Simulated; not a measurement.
# ILi: the cost of one run

Computed with an electronic-structure code, driven from Python. Level of theory: B3LYP/def2-SVP.

## Step 1: The structure

Bond lengths: Li1–I2 2.612 Å.

No structure file is read: the coordinates are typed or built in the script.

## Step 2: Script

The input, opt_ili.py:

```python
import itertools

import dft as az
from ase.data import atomic_numbers, covalent_radii
import numpy as np

GEOMETRY = """
Li    1.30610    0.00000    0.00000
I    -1.30610    0.00000    0.00000
"""


def main() -> None:
    ili = az.Crystal.molecule()
    for line in GEOMETRY.strip().splitlines():
        symbol, *xyz = line.split()
        ili = ili.atom(symbol, [float(v) for v in xyz])

    setup = (
        ili.calculation()
        .basis(gaussian="def2-SVP")
        .functional("B3LYP")
    )
    symbols = [site.symbol for site in ili.cartesian_sites]
    start = np.array([site.position_ang for site in ili.cartesian_sites], dtype=float)
    rep = setup.relax(force_tolerance=0.02).run(threads=1).report
    end = np.array(rep["positions_ang"])

    for key in ("converged", "free_energy_ev", "reference_energy_ev", "n_frozen", "n_occupied", "n_virtual"):
        print(f"{key:22s} {rep[key]}")

    radius = [covalent_radii[atomic_numbers[s]] for s in symbols]
    span = lambda where, i, j: np.linalg.norm(where[i] - where[j])
    bonded = [(i, j) for i, j in itertools.combinations(range(len(symbols)), 2) if min(span(start, i, j), span(end, i, j)) < 1.2 * (radius[i] + radius[j])]
    print("pair        before    after (A)")
    for i, j in bonded:
        print(f"{symbols[i]}{i}-{symbols[j]}{j}".ljust(10), f"{span(start, i, j):8.4f} {span(end, i, j):8.4f}")


if __name__ == "__main__":
    main()
```

## Step 3: What the engine is handed

The package turns the script's settings into the engine's input:

```yaml
crystal:
  periodic: [false, false, false]
  atoms:
    - { symbol: Li, position_ang: [1.3061, 0.0, 0.0] }
    - { symbol: I, position_ang: [-1.3061, 0.0, 0.0] }
basis:
  gaussian:
    orbitals: def2-SVP
hamiltonian:
  xc: b3lyp
relax:
  f_tol: 0.02
```

## Step 4: Running it

Command:

```sh
python opt_ili.py
```

What time and memory should one allow on 1 thread of AMD EPYC 9R45 (Zen 5), shared host?

About 2.9 s, with a peak of 0.18 GiB.
